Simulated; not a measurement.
**CSTe: geometry and frequencies at several levels**

The task, for CSTe: geometry and frequencies at several levels.

Program: an electronic-structure code. Level of theory: the levels named in each step. These are calculated values, not measurements.

## 1. The system as given

Bond lengths: S1–C2 1.552 Å, C2–Te3 1.904 Å. Angles: S1–C2–Te3 180.0°.

Structure file:

```xyz
3

S     0.0000    0.0000   -1.6697
C     0.0000    0.0000   -0.1172
Te    0.0000    0.0000    1.7870
```

## 2. A rough first relaxation, PBE-D4/def2-SVP

Contents of input.yaml:

```yaml
crystal:
  periodic: [false, false, false]
  atoms:
    - { symbol: S, position_ang: [0.0, 0.0, -1.66971] }
    - { symbol: C, position_ang: [0.0, 0.0, -0.11724] }
    - { symbol: Te, position_ang: [0.0, 0.0, 1.78695] }
basis:
  gaussian: { orbitals: def2-SVP }
hamiltonian:
  xc: pbe
  dispersion: d4
relax:
  f_tol: 0.03
  max_steps: 200
```

On the command line:

```console
$ dft run input.yaml --threads 2 --pin off --max-ram 5120MiB --backend cpu --events-out ev --progress --plain --runs-dir out
```

The runs that follow: Relaxation, HF/def2-SVP; Frequencies, HF/def2-SVP; Relaxation, LDA/def2-SVP; Frequencies, LDA/def2-SVP; Relaxation, PBE-D4/def2-SVP; Frequencies, PBE-D4/def2-SVP; Relaxation, PBE0-D4/def2-TZVPP; Relaxation, MP2/def2-TZVPP; Frequencies, MP2/def2-TZVPP.

Before running it: what results should come out? Wanted: S1–C2 at MP2/def2-TZVPP; C2–Te3 at MP2/def2-TZVPP; frequencies at MP2/def2-TZVPP.

**Answer**, as computed:

| quantity | value |
| --- | --- |
| S1–C2 at MP2/def2-TZVPP | 1.561 Å |
| C2–Te3 at MP2/def2-TZVPP | 1.886 Å |
| frequencies at MP2/def2-TZVPP | 328 to 1444 cm⁻¹ |

**Reading.** The S–C distance spreads over 0.041 Å, from HF/def2-SVP (shortest) to PBE-D4/def2-SVP. Measured dipole moment of CSTe: 0.17 D (a printed reference work, data compilation). This calculation gives 0.51 D (+197.8 %). So large a miss can be the level of theory's own, or it may mean another phase, state or a wrong row. That is MP2/def2-TZVPP. No mode is imaginary, so the geometry is a minimum. Heavy atoms carry effective core potentials in def2 sets, and spin-orbit coupling is left out.

**Sources of the measured values.**

A printed reference work, data compilation reports, for the gas of CSTe: dipole moment 0.17 D.

Cost: 10 timed runs behind this (inputs of 3 atoms) took 0.56 to 55 s of wall time each (median 5.9 s), on 2 threads of Arm Neoverse V2. For example: PBE-D4/def2-SVP relaxation, 0.56 s; LDA/def2-SVP relaxation, 1.9 s; LDA/def2-SVP vibrational analysis, 5 s; PBE0-D4/def2-TZVPP relaxation, 8.2 s; MP2/def2-TZVPP relaxation, 16 s; MP2/def2-TZVPP vibrational analysis, 55 s. This isn't a like-for-like benchmark. The hosts were shared with other jobs. The program was a development build.
